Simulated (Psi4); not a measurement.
# Li2 (lithium dimer): M06-2X/aug-cc-pVTZ

Aim: the vertical ionisation energy of Li2 (lithium dimer) at M06-2X/aug-cc-pVTZ, from 2 runs. 

The results are computed with Psi4 1.11.

1 further run of the same task is left out (set aside as unsound or not needed).

**What is known from experiment.**

Li₂ (dilithium), free molecule: measured properties

In its X ¹Σg⁺ ground state, gas-phase Li₂ is held together by a single long, weak σ bond formed mainly from the two 2s electrons, and the values that follow, all from reference works, describe that bond and the response of its electrons.

The equilibrium bond length is given as 2.673 Å [10], 2.672 Å [7] and 2.67 Å [9], from spectroscopy. The rotational constant Bₑ is 0.6726 cm⁻¹ [10] or 0.672 cm⁻¹ [9], and a further work gives B as 0.67 cm⁻¹ [11]. Taken with the bond length, these constants correspond to ⁷Li₂; for ⁶Li₂ the same bond length would give a Bₑ about 17% larger.

The harmonic stretching wavenumber is 351.4 cm⁻¹ [9] or, rounded, 351 cm⁻¹ [8]. The 351.3 cm⁻¹ given for the Li–Li stretch [7] is also the harmonic constant, not the observed fundamental, and matches these. The harmonic constant is the one to set beside a calculated harmonic frequency, with the mass of ⁷Li used for both atoms.

The weakness of the bond shows in its dissociation energy. Spectroscopic data give D₀, counted from the ground vibrational level, as 8342 cm⁻¹ [5], or about 100 kJ/mol. Another compiled value is 101.0 ± 1.2 kJ/mol [6], and a third, 105 kJ/mol [4], is somewhat above the usual D₀. For comparison with calculation, D₀ is the best defined of the three, but it already includes the zero-point energy: the depth of the potential well, Dₑ, is larger by about 2 kJ/mol.

Removing one electron from the dimer takes 5.1127 ± 0.0003 eV [2], in agreement with a compiled 5.11 eV [1]. A lower figure of 4.96 eV [3] is an old value, about 0.15 eV below the other two, and is not a sound reference.

The diffuse bonding electrons also make the molecule highly polarizable. The average static dipole polarizability is 34 × 10⁻²⁴ cm³ [12], an older value, to be compared with one third of the trace of the calculated tensor.

Sources

[1] a printed reference work, on ionic radii, ionisation potentials and electron affinities
[2] a printed reference work, on gas-phase ionization energies and ion heats of formation
[3] a printed reference work, on Hartree-Fock wave functions of diatomic molecules
[4] a printed reference work, on bond dissociation and ionization energies of small molecules
[5] a printed reference work, on spectroscopic constants of ground-state diatomic molecules
[6] a printed reference work, on dissociation energies of small intermetallic molecules
[7] a printed reference work, on molecular spectroscopy data for small molecules
[8] a printed reference work, on vibrational spectra of diatomic molecules
[9] a printed reference work, on molecular orbitals and spectroscopic parameters of dimers
[10] a printed reference work, on spectroscopic constants of diatomic molecules
[11] a printed reference work, on rotational energy levels and spectroscopy of linear molecules
[12] a printed reference work, on average electric dipole polarizabilities of molecules

The runs below aren't set against these values.

**1. The structure to begin with**

The species is Li2 (2 atoms), meant as a singlet with charge 0. As SMILES, `[Li][Li]`. Geometry: the measured bond length.

Bond lengths: Li1–Li2 2.673 Å.

**2. The energy at M06-2X/aug-cc-pVTZ**

job.inp

```
memory 1600 mb

molecule {
  0 1
  Li     0.00000000     0.00000000     0.00000000
  Li     0.00000000     0.00000000     5.05104896
  units au
  symmetry c1
  no_reorient
  no_com
}

set reference rks
set puream true
set e_convergence 1e-09
set d_convergence 1e-08
set scf_type pk
set dft_radial_points 99
set dft_spherical_points 590

energy_value, wavefunction = energy('m06-2x/aug-cc-pVTZ', return_wfn=True)
oeprop(wavefunction, 'MULLIKEN_CHARGES', 'DIPOLE', 'MAYER_INDICES')
```

Launch:

```
psi4 -n 1 job.inp job.out
```

job.out:

```text
Psi4 1.11 release

   => Loading Basis Set <=

    Name: AUG-CC-PVTZ
    Role: ORBITAL
    Keyword: BASIS

         ---------------------------------------------------------
                                   SCF
                              RKS Reference
                        1 Threads,   1525 MiB Core
         ---------------------------------------------------------

  ==> Geometry <==

    Molecular point group: c1
    Full point group: C_inf_v

    Geometry (in Bohr), charge = 0, multiplicity = 1:

       Center              X                  Y                   Z               Mass
    ------------   -----------------  -----------------  -----------------  -----------------
         LI           0.000000000000     0.000000000000     0.000000000000     7.016003436600
         LI           0.000000000000     0.000000000000     5.051048960000     7.016003436600

  Running in c1 symmetry.

  Rotational constants: A = ************  B =      0.33631  C =      0.33631 [cm^-1]
  Rotational constants: A = ************  B =  10082.35499  C =  10082.35499 [MHz]
  Nuclear repulsion =    1.781808109814877

  Charge       = 0
  Multiplicity = 1
  Electrons    = 6
  Nalpha       = 3
  Nbeta        = 3

  ==> Algorithm <==

  SCF Algorithm Type is PK.
  DIIS enabled.
  MOM disabled.
  Fractional occupation disabled.
  Guess Type is SAD.
  Energy threshold   = 1.00e-09
  Density threshold  = 1.00e-08
  Integral threshold = 1.00e-12

  ==> Primary Basis <==

  Basis Set: AUG-CC-PVTZ
    Blend: AUG-CC-PVTZ
    Number of shells: 28
    Number of basis functions: 92
    Number of Cartesian functions: 110
    Spherical Harmonics?: true
    Max angular momentum: 3

  ==> DFT Potential <==

   => LibXC <=

    Version 7.1.2

   => Composite Functional: M06-2X <=

    Deriv               =              1
    GGA                 =           TRUE
    Meta                =           TRUE

    Exchange Hybrid     =           TRUE
    MP2 Hybrid          =          FALSE

   => Exchange Functionals <=

    1.0000   XC_HYB_MGGA_X_M06_2X

   => Exact (HF) Exchange <=

    0.5400               HF

   => Correlation Functionals <=

    1.0000   XC_MGGA_C_M06_2X

   => LibXC Density Thresholds  <==

    XC_MGGA_C_M06_2X:  1.00E-12
    XC_HYB_MGGA_X_M06_2X:  1.00E-15

   => Molecular Quadrature <=

    Radial Scheme          =       TREUTLER
    Pruning Scheme         =           NONE
    Nuclear Scheme         =       TREUTLER

    Blocking Scheme        =         OCTREE
    BS radius alpha        =              1
    Pruning alpha          =              1
    Radial Points          =             99
    Spherical Points       =            590
    Total Points           =         115324
    Total Blocks           =           1062
    Max Points             =            256
    Max Functions          =             92
    Weights Tolerance      =       1.00E-15

  ==> Integral Setup <==

  Using in-core PK algorithm.
   Calculation information:
      Number of atoms:                   2
      Number of AO shells:              28
      Number of primitives:             76
      Number of atomic orbitals:       110
      Number of basis functions:        92

      Integral cutoff                 1.00e-12
      Number of threads:                 1

  Performing in-core PK
  Using 18305562 doubles for integral storage.
  We computed 82621 shell quartets total.
  Whereas there are 82621 unique shell quartets.

  ==> DiskJK: Disk-Based J/K Matrices <==

    J tasked:                  Yes
    K tasked:                  Yes
    wK tasked:                  No
    Memory [MiB]:              546
    Schwarz Cutoff:          1E-12

  Cached 50.0% of DFT collocation blocks in 0.374 [GiB].

  Minimum eigenvalue in the overlap matrix is 6.0351817549E-05.
  Reciprocal condition number of the overlap matrix is 9.3529727893E-06.
    Using symmetric orthogonalization.

  ==> Pre-Iterations <==

  SCF Guess: Superposition of Atomic Densities via on-the-fly atomic UHF (no occupation information).

   -------------------------
    Irrep   Nso     Nmo
   -------------------------
     A         92      92
   -------------------------
    Total      92      92
   -------------------------

  ==> Iterations <==

                        Total Energy        Delta E     RMS |[F,P]|

   @RKS iter SAD:   -14.80078808685457   -1.48008e+01   0.00000e+00
   @RKS iter   1:   -14.97653178424023   -1.75744e-01   1.00241e-03 DIIS/ADIIS
   @RKS iter   2:   -14.99996660194573   -2.34348e-02   2.68913e-04 DIIS/ADIIS
   @RKS iter   3:   -15.00040724435195   -4.40642e-04   6.57330e-05 DIIS
   @RKS iter   4:   -15.00046797126040   -6.07269e-05   7.74269e-06 DIIS
   @RKS iter   5:   -15.00047018815810   -2.21690e-06   2.62554e-06 DIIS
   @RKS iter   6:   -15.00047050626579   -3.18108e-07   3.73790e-07 DIIS
   @RKS iter   7:   -15.00047051080139   -4.53560e-09   3.56229e-08 DIIS
   @RKS iter   8:   -15.00047051083557   -3.41789e-11   3.63478e-09 DIIS
  Energy and wave function converged.

  ==> Post-Iterations <==

   Electrons on quadrature grid:
      Ntotal   =    6.0000000102 ; deviation = 1.018e-08

    Orbital Energies [Eh]
    ---------------------

    Doubly Occupied:

       1A     -2.162189     2A     -2.161880     3A     -0.157815

    Virtual:

       4A     -0.033239     5A     -0.012328     6A     -0.012328
       7A     -0.007214     8A      0.006072     9A      0.010072
      10A      0.010072    11A      0.012514    12A      0.015241
      13A      0.015241    14A      0.020413    15A      0.028630
      16A      0.043400    17A      0.043400    18A      0.075280
      19A      0.075844    20A      0.081371    21A      0.081371
      22A      0.092906    23A      0.092906    24A      0.099516
      25A      0.099516    26A      0.101068    27A      0.107387
      28A      0.115362    29A      0.115362    30A      0.115962
      31A      0.115962    32A      0.173329    33A      0.174683
      34A      0.174683    35A      0.192907    36A      0.238625
      37A      0.238626    38A      0.242441    39A      0.242441
      40A      0.248777    41A      0.256284    42A      0.256284
      43A      0.265104    44A      0.284376    45A      0.284376
      46A      0.290269    47A      0.290269    48A      0.310658
      49A      0.310658    50A      0.312880    51A      0.321900
      52A      0.321900    53A      0.324003    54A      0.324003
      55A      0.349888    56A      0.390853    57A      0.390854
      58A      0.395966    59A      0.403680    60A      0.403680
      61A      0.438089    62A      0.438089    63A      0.497942
      64A      0.501219    65A      0.501219    66A      0.607832
      67A      0.612946    68A      0.612946    69A      0.626901
      70A      0.626928    71A      0.635368    72A      0.635368
      73A      0.652146    74A      0.667359    75A      0.667359
      76A      0.669978    77A      0.669979    78A      0.679134
      79A      0.679134    80A      0.691211    81A      0.691213
      82A      0.729777    83A      0.735335    84A      0.748378
      85A      0.748378    86A      0.777029    87A      0.777038
      88A      0.946699    89A      0.946699    90A      0.963069
      91A      2.714646    92A      3.010955

    Final Occupation by Irrep:
              A
    DOCC [     3 ]
    NA   [     3 ]
    NB   [     3 ]

  @RKS Final Energy:   -15.00047051083557

   => Energetics <=

    Nuclear Repulsion Energy =              1.7818081098148768
    One-Electron Energy =                 -23.1567578352195369
    Two-Electron Energy =                   8.1422674733605209
    DFT Exchange-Correlation Energy =      -1.7677882587914302
    Empirical Dispersion Energy =           0.0000000000000000
    VV10 Nonlocal Energy =                  0.0000000000000000
    Total Energy =                        -15.0004705108355711

Computation Completed

Properties will be evaluated at   0.000000,   0.000000,   0.000000 [a0]

Properties computed using the SCF density matrix

 Multipole Moments:

 ------------------------------------------------------------------------------------
     Multipole            Electronic (a.u.)      Nuclear  (a.u.)        Total (a.u.)
 ------------------------------------------------------------------------------------

 L = 1.  Multiply by 2.5417464519 to convert [e a0] to [Debye]
 Dipole X            :         -0.0000000            0.0000000           -0.0000000
 Dipole Y            :          0.0000000            0.0000000            0.0000000
 Dipole Z            :        -15.1531469           15.1531469            0.0000000
 Magnitude           :                                                    0.0000000

 ------------------------------------------------------------------------------------

	total time  =         27 seconds =       0.45 minutes

Properties will be evaluated at   0.000000,   0.000000,   0.000000 [a0]
OEProp: No title given, name of density matrix used for the following properties is 'SCF density'

 Multipole Moments:

 ------------------------------------------------------------------------------------
     Multipole            Electronic (a.u.)      Nuclear  (a.u.)        Total (a.u.)
 ------------------------------------------------------------------------------------

 L = 1.  Multiply by 2.5417464519 to convert [e a0] to [Debye]
 Dipole X            :         -0.0000000            0.0000000           -0.0000000
 Dipole Y            :          0.0000000            0.0000000            0.0000000
 Dipole Z            :        -15.1531469           15.1531469            0.0000000
 Magnitude           :                                                    0.0000000

 ------------------------------------------------------------------------------------
  Mulliken Charges: (a.u.)
   Center  Symbol    Alpha    Beta     Spin     Total
       1    LI     1.50000  1.50000  0.00000  0.00000
       2    LI     1.50000  1.50000  0.00000 -0.00000

   Total alpha =  3.00000, Total beta =  3.00000, Total charge = -0.00000

  Mayer Bond Indices:

  Irrep: 1 Size: 2 x 2

                 1                   2

    1     0.00000000000000     0.91777471064085
    2     0.91777471064085     0.00000000000000

  Atomic Valences:

 #  #
 Irrep: 1
      1:    0.917774710640854
      2:    0.917774710640854

    Psi4 run time: 0:00:27.84
```

It took 31 s on 1 thread of Intel Xeon at 2.50GHz (Skylake/Cascade Lake), shared host; peak memory 0.81 GiB.

(Part 1 of 2 ends here.)
